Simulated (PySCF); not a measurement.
# One shape, several levels: SiH3Br (SMILES [SiH3]Br)

Wanted: a comparison of 6 runs (HF/3-21G, HF/def2-SVP, B3LYP/6-31G*, PBE0/def2-SVP, CCSD/def2-TZVP) of SiH3Br. 

The calculation is run with PySCF 2.14.0.

**Experimental background.**

All values here refer to gaseous SiH₃Br and are taken from reference compilations.

Microwave spectroscopy gives the Si–Br bond length. One compilation lists 2.210 Å [4]; another lists 2.209 Å [3], an old value that is labelled as an equilibrium length but is probably an effective one. An effective length includes zero-point motion and would normally exceed the minimum-energy distance by a few thousandths of an ångström, more than the difference between the two entries.

Four of the molecule's six fundamentals, all from vibrational spectroscopy, are given here. The two Si–H stretches nearly coincide, with the symmetric ν₁ (a₁) at 2200 cm⁻¹ and the degenerate ν₄ (e) at 2196 cm⁻¹ [2]. The symmetric SiH₃ deformation ν₂ (a₁) lies at 930 cm⁻¹, and the Si–Br stretch ν₃ (a₁) at 430 cm⁻¹ [2]. These are observed transitions, not harmonic frequencies. Anharmonicity matters most for the Si–H stretches, whose harmonic wavenumbers lie higher by roughly 80 cm⁻¹, far more than the separation of ν₁ and ν₄.

Gas-phase measurement of the electric dipole moment gives a total of 1.33 ± 0.03 D [1].

Photoelectron spectroscopy of the gas gives a Si 2p binding energy of 108.0 eV [5], quoted as one energy for the 2p level as a whole.

Sources

[1] a printed reference work, on gas-phase electric dipole moments of inorganic molecules
[2] a printed reference work, on vibrational frequencies of small polyatomic molecules
[3] a printed reference work, on microwave rotational spectra and molecular bond lengths
[4] a printed reference work, on gas-phase molecular structures of inorganic molecules
[5] a printed reference work, on core-level binding energies from photoelectron spectroscopy

This is context; the session makes no direct comparison.

**1. The system as given**

SiH3Br: 5 atoms, total charge 0, spin state singlet. SMILES: `[SiH3]Br`. The shape is that of a PBE0-D4/def2-TZVP optimisation.

Bond lengths: Si1–Br2 2.219 Å, Si1–H3 1.481 Å, Si1–H4 1.481 Å, Si1–H5 1.481 Å. Angles: Br2–Si1–H3 108.4°, Br2–Si1–H4 108.4°, Br2–Si1–H5 108.4°, H3–Si1–H4 110.5°, H3–Si1–H5 110.5°, H4–Si1–H5 110.5°.

**2. Energy and gradient at HF/3-21G (run 1)**

The input, input.py:

```python
from pyscf import gto

mol = gto.Mole()
mol.atom = '''
Si    -0.147420     0.056100    -0.043220
Br     1.853020    -0.705130     0.543250
H     -1.064550    -0.105170     1.107850
H     -0.625550    -0.731350    -1.202270
H     -0.015510     1.485560    -0.405610
'''
mol.verbose = 4
mol.basis = '3-21g'
mol.charge = 0
mol.spin = 0
mol.max_memory = 1860
mol.build()

hf = mol.RHF()
hf.conv_tol = 1e-10
hf.kernel()
if not hf.converged:
    hf = hf.newton().run(hf.mo_coeff, hf.mo_occ)

e_final = hf.e_tot
print('E(%s) = %.9f' % ('HF', e_final))
grad = hf.nuc_grad_method().kernel()
dip = hf.dip_moment()
pop, q = hf.mulliken_pop()
```

Run with:

```bash
OMP_NUM_THREADS=1 python input.py
```

Output:

```text
PySCF version 2.14.0

[... 55 lines left out ...]
converged SCF energy = -2849.19724790502
[... 12 lines left out ...]
Dipole moment(X, Y, Z, Debye): -2.03847,  0.77571, -0.59763
[... 47 lines left out ...]
charge of    4H =     -0.16192
```

Wall time 1.9 s (1 thread of Arm Neoverse N1, shared host); peak memory 0.12 GiB.

**3. Energy and forces at HF/def2-SVP (run 2)**

The input, job.py:

```python
from pyscf import gto, scf

system = gto.M(
    atom='''
Si    -0.147420     0.056100    -0.043220
Br     1.853020    -0.705130     0.543250
H     -1.064550    -0.105170     1.107850
H     -0.625550    -0.731350    -1.202270
H     -0.015510     1.485560    -0.405610
''',
    max_memory=1860,
    basis='def2-svp',
    verbose=3,
)

myscf = scf.RHF(system)
myscf.conv_tol = 1e-10
myscf.kernel()
if not myscf.converged:
    myscf = myscf.newton().run(myscf.mo_coeff, myscf.mo_occ)

etot = myscf.e_tot
print('Final energy', etot)
grad = myscf.nuc_grad_method().kernel()
myscf.analyze()
```

Run with:

```bash
OMP_NUM_THREADS=1 python job.py
```

Output:

```text
converged SCF energy = -2862.7275441313
[... 10 lines left out ...]
MO #1   energy= -489.966318249794  occ= 2
[... 7 lines left out ...]
MO #9   energy= -7.43581880436463  occ= 2
[... 7 lines left out ...]
MO #17  energy= -3.18120334766656  occ= 2
[... 7 lines left out ...]
MO #25  energy= -0.417035312605403 occ= 2
[... 7 lines left out ...]
MO #33  energy= 0.445095403159901  occ= 0
[... 7 lines left out ...]
MO #41  energy= 0.735448256561918  occ= 0
[... 7 lines left out ...]
MO #49  energy= 1.14181221170479   occ= 0
[... 7 lines left out ...]
MO #57  energy= 1.98467928799016   occ= 0
[... 7 lines left out ...]
MO #65  energy= 4.139686650733     occ= 0
[... 6 lines left out ...]
Dipole moment(X, Y, Z, Debye): -1.47822,  0.56252, -0.43338
```

Wall time 4.8 s (1 thread of Arm Neoverse N1, shared host); peak memory 0.14 GiB.

Runs 3 to 5 aren't shown in full; the table further down has their settings and results.

**4. The energy at CCSD/def2-TZVP (run 6)**

The input, job.py:

```python
from pyscf import gto, cc

mol = gto.M(
    atom='''
Si      -0.147420       0.056100      -0.043220
Br       1.853020      -0.705130       0.543250
H       -1.064550      -0.105170       1.107850
H       -0.625550      -0.731350      -1.202270
H       -0.015510       1.485560      -0.405610
''',
    verbose=4,
    max_memory=1860,
    basis='def2-tzvp',
    spin=0,
)

calc0 = mol.RHF()
calc0.conv_tol = 1e-10
calc0.kernel()
if not calc0.converged:
    calc0 = calc0.newton().run(calc0.mo_coeff, calc0.mo_occ)

mycc = cc.CCSD(calc0, frozen=14)
mycc.kernel()
e_final = mycc.e_tot
print('E(%s) = %.9f' % ('CCSD', e_final))
calc0.analyze()
```

Run with:

```bash
OMP_NUM_THREADS=1 python job.py
```

Output:

```text
PySCF version 2.14.0

[... 100 lines left out ...]
MO #5   energy= -58.5122831215293  occ= 2
[... 13 lines left out ...]
MO #19  energy= -3.1770938274196   occ= 2
[... 13 lines left out ...]
MO #33  energy= 0.274933213123923  occ= 0
[... 13 lines left out ...]
MO #47  energy= 0.670711050364959  occ= 0
[... 13 lines left out ...]
MO #61  energy= 1.36248551073012   occ= 0
[... 13 lines left out ...]
MO #75  energy= 1.8489801078159    occ= 0
[... 13 lines left out ...]
MO #89  energy= 2.65563517858988   occ= 0
[... 13 lines left out ...]
MO #103 energy= 11.1690090158997   occ= 0
[... 111 lines left out ...]
Dipole moment(X, Y, Z, Debye): -1.36628,  0.51992, -0.40056
```

Wall time 35 s (1 thread of Arm Neoverse N1, shared host); peak memory 0.6 GiB.

**5. Overview of the runs**

```
run                               level  integration grid  Cartesian functions   energy (Eh)  dipole moment (D) of the reference  HOMO energy (eV)  LUMO energy (eV)  wall time
  1                            HF/3-21G                 –                   no  -2849.197248                                2.26            -11.11              3.03      1.9 s
  2                         HF/def2-SVP                 –                   no  -2862.727544                                1.64            -11.35              3.53      4.8 s
  3  B3LYP/6-31G* (spherical functions)                 5                   no  -2865.204744                                1.65             -8.09             -0.54       19 s
  4  B3LYP/6-31G* (Cartesian functions)                 5                  yes  -2865.214991                                1.64             -8.09             -0.54       20 s
  5                       PBE0/def2-SVP                 5                   no  -2864.654408                                1.40             -8.36             -0.06       17 s
  6                      CCSD/def2-TZVP                 –                   no  -2863.572950                                1.52            -11.42              2.84       35 s
```

**6. Results**

| quantity | value |
| --- | --- |
| run 6: total energy | -2863.57295 Eh |
| run 6: dipole moment (Hartree–Fock density) | 1.52 D |
| run 6: HOMO energy (Hartree–Fock orbitals) | -11.42 eV |
| run 6: LUMO energy (Hartree–Fock orbitals) | 2.84 eV |
| run 6: HOMO–LUMO gap (Hartree–Fock orbitals) | 14.26 eV |
| run 6: correlation energy (14 core orbitals frozen) | -424.1 mEh |
| run 6: T1 diagnostic | 0.008 |

What this shows: Over runs 1, 2, 3, 4, 5 the dipole moment (its size) runs from 1.40 D (PBE0/def2-SVP) to 2.26 D (HF/3-21G). The two ends differ in method and basis. Over runs 1, 2, 3, 4, 5 the HOMO–LUMO gap runs from 7.55 eV (B3LYP/6-31G*) to 14.88 eV (HF/def2-SVP). Totals of different functionals can't be ranked against each other. All runs together took 97 s, the longest 35 s.
